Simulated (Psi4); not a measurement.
**PH (SMILES [PH]): a chain of runs**

We compute a structure relaxation (triplet PH, UMP2/def2-SVPD), then a single-point energy (doublet PH+, UMP2/def2-SVPD), then a geometry optimisation (doublet PH+, UMP2/def2-SVPD), then the energy (doublet PH−, UMP2/def2-SVPD), then a geometry optimisation (doublet PH−, UMP2/def2-SVPD) of HP. 

The calculation is run with Psi4 1.11.

**Experimental background.**

The values here are for the free PH radical in the gas phase and its deuterated form PD, all taken from reference works. For the X ³Σ⁻ ground state, an equilibrium P–H bond length of 1.422 Å is tabulated [2]. Rotational analysis of the emission bands of ³¹P²H gives r₀ = 1.429 Å in the same state and 1.461 Å in the excited A ³Π state [3], so the bond lengthens by 0.032 Å on excitation. The r₀ values are effective lengths for the lowest vibrational level and include zero-point motion, which makes them longer than the equilibrium length by roughly 0.01 Å.

The rotational constants B₀, from the electronic emission spectrum, are 8.412 cm⁻¹ (X ³Σ⁻) and 8.025 cm⁻¹ (A ³Π) for ³¹P¹H, and 4.363 and 4.175 cm⁻¹ for the same two states of ³¹P²H [3]. Deuteration nearly halves B₀ because it almost doubles the reduced mass, while the drop from X to A in both isotopologues reflects the longer bond of the excited state. These constants also refer to the lowest vibrational level, and so lie slightly below the equilibrium constants.

The harmonic frequency ωₑ of the ground state is tabulated as 2380 cm⁻¹ [2], but this is an old value, and later measurements give about 2365 cm⁻¹. The electron affinity of the neutral radical is 1.03 eV [1].

Sources

[1] a printed reference work, on molecular dipole moments, polarizabilities and electron affinities
[2] a printed reference work, on ab initio calculations of small molecule properties
[3] a printed reference work, on spectroscopic constants of diatomic molecules

This is context; the session makes no direct comparison.

### Step 1. The molecule

PH has 2 atoms, charge 0, and is taken as a triplet. SMILES: `[PH]`. The coordinates come from a PBE0-D4/def2-TZVP relaxation. The run starts from this shape.

Bond lengths: P1–H2 1.428 Å.

### Step 2. A geometry optimisation at UMP2/def2-SVPD (density fitting, density fitting for correlation) (run 1)

Input file hp.dat:

```
memory 1.6 GB

molecule {
  0 3
  P      0.000000     0.000000    -0.014610
  H      0.000000     0.000000     1.413680
  units angstrom
  symmetry c1
}

set {
  basis           def2-SVPD
  reference       uhf
  num_frozen_docc 5
}

optimize("mp2")
```

The run is started by

```bash
$ psi4 -n 1 hp.dat hp.out
```

hp.out:

```text
Psi4 1.11 release

gradient() will perform analytic gradient computation.
    For method 'MP2', SCF Algorithm Type (re)set to DISK_DF.

   => Loading Basis Set <=

    Name: DEF2-SVPD
    Role: ORBITAL
    Keyword: BASIS

         ---------------------------------------------------------
                                   SCF
                              UHF Reference
                        1 Threads,   1525 MiB Core
         ---------------------------------------------------------

  ==> Geometry <==

    Molecular point group: c1
    Full point group: C_inf_v

    Geometry (in Angstrom), charge = 0, multiplicity = 3:

       Center              X                  Y                   Z               Mass
    ------------   -----------------  -----------------  -----------------  -----------------
         P            0.000000000000     0.000000000000    -0.045009224023    30.973761998420
         H            0.000000000000     0.000000000000     1.383280775977     1.007825032230

  Running in c1 symmetry.

  Rotational constants: A = ************  B =      8.46612  C =      8.46612 [cm^-1]
  Rotational constants: A = ************  B = 253808.00841  C = 253808.00841 [MHz]
  Nuclear repulsion =    5.557455530774563

  Charge       = 0
  Multiplicity = 3
  Electrons    = 16
  Nalpha       = 9
  Nbeta        = 7

  ==> Algorithm <==

  SCF Algorithm Type is DISK_DF.
  DIIS enabled.
  MOM disabled.
  Fractional occupation disabled.
  Guess Type is SAD.
  Energy threshold   = 1.00e-10
  Density threshold  = 1.00e-10
  Integral threshold = 1.00e-12

  ==> Primary Basis <==

  Basis Set: DEF2-SVPD
    Blend: DEF2-SVPD
    Number of shells: 14
    Number of basis functions: 32
    Number of Cartesian functions: 34
    Spherical Harmonics?: true
    Max angular momentum: 2

   => Loading Basis Set <=

    Name: (DEF2-SVPD AUX)
    Role: JKFIT
    Keyword: DF_BASIS_SCF

  ==> Integral Setup <==

  ==> DiskDFJK: Density-Fitted J/K Matrices <==

    J tasked:                  Yes
    K tasked:                  Yes
    wK tasked:                  No
    Integrals threads:           1
    Memory [MiB]:             1144
    Algorithm:                Core
    Integral Cache:           SAVE
    Schwarz Cutoff:          1E-12
    Fitting Condition:       1E-10

   => Auxiliary Basis Set <=

  Basis Set: (DEF2-SVPD AUX)
    Blend: DEF2-UNIVERSAL-JKFIT
    Number of shells: 44
    Number of basis functions: 146
    Number of Cartesian functions: 175
    Spherical Harmonics?: true
    Max angular momentum: 4

  Minimum eigenvalue in the overlap matrix is 2.2540995667E-03.
  Reciprocal condition number of the overlap matrix is 5.7225231876E-04.
    Using symmetric orthogonalization.

  ==> Pre-Iterations <==

  SCF Guess: Superposition of Atomic Densities via on-the-fly atomic UHF (no occupation information).

   -------------------------
    Irrep   Nso     Nmo
   -------------------------
     A         32      32
   -------------------------
    Total      32      32
   -------------------------

  ==> Iterations <==

                           Total Energy        Delta E     RMS |[F,P]|

   @DF-UHF iter SAD:  -340.56706518649759   -3.40567e+02   0.00000e+00
   @DF-UHF iter   1:  -341.16425518992463   -5.97190e-01   3.19495e-03 DIIS/ADIIS
   @DF-UHF iter   2:  -341.17584290907303   -1.15877e-02   1.12158e-03 DIIS/ADIIS
   @DF-UHF iter   3:  -341.17774372359366   -1.90081e-03   4.19812e-04 DIIS/ADIIS
   @DF-UHF iter   4:  -341.17807602720035   -3.32304e-04   1.11478e-04 DIIS/ADIIS
   @DF-UHF iter   5:  -341.17810363547642   -2.76083e-05   3.53012e-05 DIIS
   @DF-UHF iter   6:  -341.17810705658633   -3.42111e-06   1.79955e-05 DIIS
   @DF-UHF iter   7:  -341.17810811096967   -1.05438e-06   8.59396e-06 DIIS
   @DF-UHF iter   8:  -341.17810839080119   -2.79832e-07   2.37749e-06 DIIS
   @DF-UHF iter   9:  -341.17810841106376   -2.02626e-08   3.98497e-07 DIIS
   @DF-UHF iter  10:  -341.17810841149492   -4.31157e-10   6.47817e-08 DIIS
   @DF-UHF iter  11:  -341.17810841150265   -7.73070e-12   1.30909e-08 DIIS
   @DF-UHF iter  12:  -341.17810841150310   -4.54747e-13   3.39309e-09 DIIS
   @DF-UHF iter  13:  -341.17810841150305    5.68434e-14   6.27760e-10 DIIS
   @DF-UHF iter  14:  -341.17810841150299    5.68434e-14   1.00975e-10 DIIS
   @DF-UHF iter  15:  -341.17810841150322   -2.27374e-13   2.49584e-11 DIIS
  Energy and wave function converged.

  ==> Post-Iterations <==

   @Spin Contamination Metric:   2.531367433E-02
   @S^2 Expected:                2.000000000E+00
   @S^2 Observed:                2.025313674E+00
   @S   Expected:                1.000000000E+00
   @S   Observed:                1.000000000E+00

    Orbital Energies [Eh]
    ---------------------

    Alpha Occupied:

       1A    -79.937947     2A     -7.507183     3A     -5.413479
       4A     -5.413479     5A     -5.398448     6A     -0.845454
       7A     -0.471104     8A     -0.384051     9A     -0.384051

    Alpha Virtual:

      10A      0.115256    11A      0.170304    12A      0.235187
      13A      0.235187    14A      0.235738    15A      0.235738
      16A      0.284225    17A      0.364622    18A      0.364622
[... 4 lines of this table left out ...]
      31A      1.918441    32A      2.425820

    Beta Occupied:

       1A    -79.924493     2A     -7.491719     3A     -5.391627
       4A     -5.378130     5A     -5.378130     6A     -0.695644
       7A     -0.429010

    Beta Virtual:

[... 7 lines left out ...]
    Final Occupation by Irrep:
[... 10 lines left out ...]
    Nuclear Repulsion Energy =              5.5574555307745630
[... 1 line left out ...]
    Two-Electron Energy =                 136.2916132488965957
[... 24 lines left out ...]
 Dipole X            :         -0.0000000            0.0000000           -0.0000000
[... 1 line left out ...]
 Dipole Z            :         -1.1334773            1.3381952            0.2047179
[... 57 lines left out ...]
  E_CONVERGENCE                 => 1e-08           !
[... 18 lines left out ...]
  MAX_MOGRAD_CONVERGENCE        => (empty)
[... 32 lines left out ...]
  PCG_CONVERGENCE               => (empty)
[... 23 lines left out ...]
  R_CONVERGENCE                 => (empty)
[... 16 lines left out ...]
	For this residual convergence, default PCG convergence is:     1.00e-07
[... 33 lines left out ...]
	DF-SCS-MP2 Total Energy (a.u.)     :  -341.26563385326665
[... 1 line left out ...]
	DF-SCS(N)-MP2 Total Energy (a.u.)  :  -341.21088888295213
[... 72 lines left out ...]
	                                 ==> Convergence Check <==
[... 6 lines left out ...]
	   Step    Total Energy     Delta E     Max Force     RMS Force      Max Disp      RMS Disp   ~
[... 137 lines left out ...]
                           Total Energy        Delta E     RMS |[F,P]|
[... 2 lines left out ...]
   @DF-UHF iter   1:  -341.17811893139071    5.32210e-04   7.33993e-06 DIIS
[... 1 line left out ...]
   @DF-UHF iter   3:  -341.17811898653525   -2.06995e-09   4.41273e-07 DIIS
[... 1 line left out ...]
   @DF-UHF iter   5:  -341.17811898702581   -6.96332e-11   6.51080e-08 DIIS
[... 1 line left out ...]
   @DF-UHF iter   7:  -341.17811898704349   -2.89901e-12   1.22524e-08 DIIS
[... 1 line left out ...]
   @DF-UHF iter   9:  -341.17811898704440   -2.27374e-13   3.93559e-10 DIIS
[... 1 line left out ...]
  Energy and wave function converged.
[... 4 lines left out ...]
   @S^2 Expected:                2.000000000E+00
[... 1 line left out ...]
   @S   Expected:                1.000000000E+00
[... 34 lines left out ...]
    Final Occupation by Irrep:
[... 10 lines left out ...]
    Nuclear Repulsion Energy =              5.5633661043242819
[... 1 line left out ...]
    Two-Electron Energy =                 136.2977538195336535
[... 24 lines left out ...]
 Dipole X            :         -0.0000000            0.0000000           -0.0000000
[... 1 line left out ...]
 Dipole Z            :         -1.1311797            1.3367735            0.2055938
[... 57 lines left out ...]
  E_CONVERGENCE                 => 1e-08           !
[... 18 lines left out ...]
  MAX_MOGRAD_CONVERGENCE        => (empty)
[... 32 lines left out ...]
  PCG_CONVERGENCE               => (empty)
[... 19 lines left out ...]
  REMP_A                        => (empty)
  RESTRICTED_DOCC               => (empty)
  RESTRICTED_UOCC               => (empty)
  RMS_MOGRAD_CONVERGENCE        => (empty)
  R_CONVERGENCE                 => (empty)
  SCF_TYPE                      => DISK_DF         !
  SCREENING                     => (empty)
  SCS_TYPE                      => (empty)
  SOCC                          => (empty)
  SOS_TYPE                      => (empty)
  TRIPLES_IABC_TYPE             => (empty)
  WFN                           => (empty)
  WFN_TYPE                      => DF-OMP2         !
  WRITER_FILE_LABEL             => (empty)
  ZORA_BASIS_TOLERANCE          => (empty)
  ZORA_NR_DEBUG                 => (empty)
  ZORA_PRUNING_SCHEME           => (empty)
  ZORA_RADIAL_POINTS            => (empty)
  ZORA_SPHERICAL_POINTS         => (empty)

	Warning: cc_lambda option is changed to TRUE
	For this residual convergence, default PCG convergence is:     1.00e-07
	For this energy convergence, default residual convergence is:     3.16e-07

 ==============================================================================
 ==============================================================================
 ==============================================================================

                       DF-MP2

 ==============================================================================
 ==============================================================================
 ==============================================================================

	MO spaces...

	 FC   AOCC   BOCC  AVIR   BVIR   FV
	------------------------------------------
	  5     4     2    23     25     0
	Reading DF integrals from disk ...
	Number of basis functions in the DF-HF basis: 146
	Number of basis functions in the DF-CC basis: 101

	Minimum required memory for amplitudes:      0.19 MB

	Computing DF-MP2 energy using SCF MOs (Canonical DF-MP2)...
	=======================================================================
	Nuclear Repulsion Energy (a.u.)    :     5.56336610432428
	DF-HF Energy (a.u.)                :  -341.17811898704400
	REF Energy (a.u.)                  :  -341.17811898704400
	Alpha-Alpha Contribution (a.u.)    :    -0.01690276044449
	Alpha-Beta Contribution (a.u.)     :    -0.06775359835396
	Beta-Beta Contribution (a.u.)      :    -0.00172329984703
	Scaled_SS Correlation Energy (a.u.):    -0.00620868676384
	Scaled_OS Correlation Energy (a.u.):    -0.08130431802475
	DF-SCS-MP2 Total Energy (a.u.)     :  -341.26563199183261
	DF-SOS-MP2 Total Energy (a.u.)     :  -341.26619866490415
	DF-SCS(N)-MP2 Total Energy (a.u.)  :  -341.21090085315706
	DF-MP2 Correlation Energy (a.u.)   :    -0.08637965864548
	DF-MP2 Total Energy (a.u.)         :  -341.26449864568946
	=======================================================================

	Computing unrelaxed response density matrices...

	Forming independent-pairs...
	Number of alpha independent-pairs:207
	Number of beta independent-pairs :175
	Computing the generalized Fock matrix (GFM)...
	Computing the orbital gradient...
	Forming effective orbital gradient...
	Solving orbital Z-vector equations...

	            PCG Solver
	   ------------------------------
	Iter     RMS Z Vector        RMS Residual
	----    ---------------    ---------------
	  1         1.53e-03         4.31e-04
	  2         5.00e-04         2.17e-04
	  3         1.58e-04         9.74e-05
[... 4 lines of this table left out ...]
	  8         9.38e-08         2.70e-08

	Computing the relaxed PDMs and GFM...

	total time  =          0 seconds =       0.00 minutes

	Forming Gamma^tilde...
	Backtransforming OPDM, TPDM, and GFM to the AO basis...

	total time  =          0 seconds =       0.00 minutes
    Molecular point group: c1
    Full point group: C_inf_v

    Geometry (in Bohr), charge = 0, multiplicity = 3:

       Center              X                  Y                   Z
    ------------   -----------------  -----------------  -----------------
         P            0.000000000000     0.000000000000    -0.084964743162
         H            0.000000000000     0.000000000000     2.611244659333

  -Total gradient:
     Atom            X                  Y                   Z
    ------   -----------------  -----------------  -----------------
       1       -0.000000000000    -0.000000000000     0.000041118501
       2        0.000000000000     0.000000000000    -0.000041118501

    			-----------------------------------------

    			 OPTKING 3.0: for geometry optimizations

    			        with contributions from

    			-----------------------------------------

	                            ===> Fragment 1 <==

	 Z (Atomic Numbers)          Masses                          Geom
	      15.000000            30.973762          0.00000000  0.00000000 -0.08496474
	       1.000000             1.007825          0.00000000  0.00000000  2.61124466

	 - Coordinate -           - BOHR/RAD -       - ANG/DEG -
	 R(1,2)           =         2.696209           1.426773

	        --- Internal Coordinate Step in ANG or DEG, aJ/ANG or AJ/DEG ---
	-------------------------------------------------------------------------------
	           Coordinate      Previous         Force          Change          New
	           ----------      --------        ------          ------        ------
	               R(1,2)       1.42677        0.00034        0.00010       1.42687
	-------------------------------------------------------------------------------

	                                 ==> Convergence Check <==

	Measures of convergence in internal coordinates in au.

	Criteria marked as inactive (o), active & met (*), and active & unmet ( ).

	----------------------------------------------------------------------------------------------
	   Step    Total Energy     Delta E     Max Force     RMS Force      Max Disp      RMS Disp
	----------------------------------------------------------------------------------------------
	  Convergence Criteria     1.00e-06 *    3.00e-04 *             o    1.20e-03 *             o
	----------------------------------------------------------------------------------------------
	     2    -341.26449865   -7.84e-07 *    4.11e-05 *    4.11e-05 o    1.88e-04 *    1.88e-04 o  ~
	----------------------------------------------------------------------------------------------

Next Geometry in Ang
	Fragment 1 (Ang)

	    P   0.0000000000   0.0000000000  -0.0450111140
	    H   0.0000000000   0.0000000000   1.3818608734

    Final optimized geometry and variables:
    Molecular point group: c1
    Full point group: C_inf_v

    Geometry (in Angstrom), charge = 0, multiplicity = 3:

    P            0.000000000000     0.000000000000    -0.044961405792
    H            0.000000000000     0.000000000000     1.381811165203

    Psi4 run time: 0:00:05.42
```

Standard output:

```text
Optimizer: Optimization complete!
```

Run time: 7.5 s. Hardware: 1 thread of AMD EPYC, shared host; peak memory 0.61 GiB.

After the run. Bond lengths: P1–H2 1.427 Å.

### Step 3. The doublet cation: the energy at UMP2/def2-SVPD (density fitting, density fitting for correlation) (run 2)

Input file hp.xyz:

```xyz
2
HP
P      0.000000     0.000000    -0.014562
H      0.000000     0.000000     1.412210
```

Input file run.py:

```python
import psi4

psi4.set_memory('1600 MB')
psi4.set_num_threads(1)
psi4.set_output_file('hp.out', False)

with open('hp.xyz') as f:
    atoms = ''.join(f.readlines()[2:])
geom = psi4.geometry('1 2\n' + atoms + 'symmetry c1')

psi4.set_options({
    'reference': 'uhf',
    'num_frozen_docc': 5,
})

E, wfn = psi4.energy('mp2/def2-SVPD', molecule=geom, return_wfn=True)
print(f'mp2/def2-SVPD energy: {E:.10f} Eh')
```

The run is started by

```bash
$ python run.py
```

hp.out (excerpt; [...] marks lines left out):

```text
[...]
  Running in c1 symmetry.
[...]
  Nuclear repulsion =    5.563368330784456
[...]
  Multiplicity = 2
[...]
  Nalpha       = 8
  Nbeta        = 7
[...]
    Number of basis functions: 32
[...]
   @DF-UHF iter   1:  -340.78537425069516   -2.17603e-01   5.89823e-03 ADIIS/DIIS
[...]
   @DF-UHF iter  12:  -340.82311390633066   -3.41061e-13   2.25155e-09 DIIS
[...]
   @S^2 Observed:                7.645447143E-01
[...]
  @DF-UHF Final Energy:  -340.82311390633066
   => Energetics <=
    Nuclear Repulsion Energy =              5.5633683307844564
    One-Electron Energy =                -477.1255780352854003
    Two-Electron Energy =                 130.7390957981702684
    Total Energy =                       -340.8231139063307182
  UHF NO Occupations:
  HONO-2 :    6  A 1.9997663
  HONO-1 :    7  A 1.9929377
[...]
```

Standard output:

```text
mp2/def2-SVPD energy: -340.8967306921 Eh
```

Wall time 3.3 s (1 thread of AMD EPYC, shared host); peak memory 0.18 GiB.

(Part 1 of 3 ends here.)
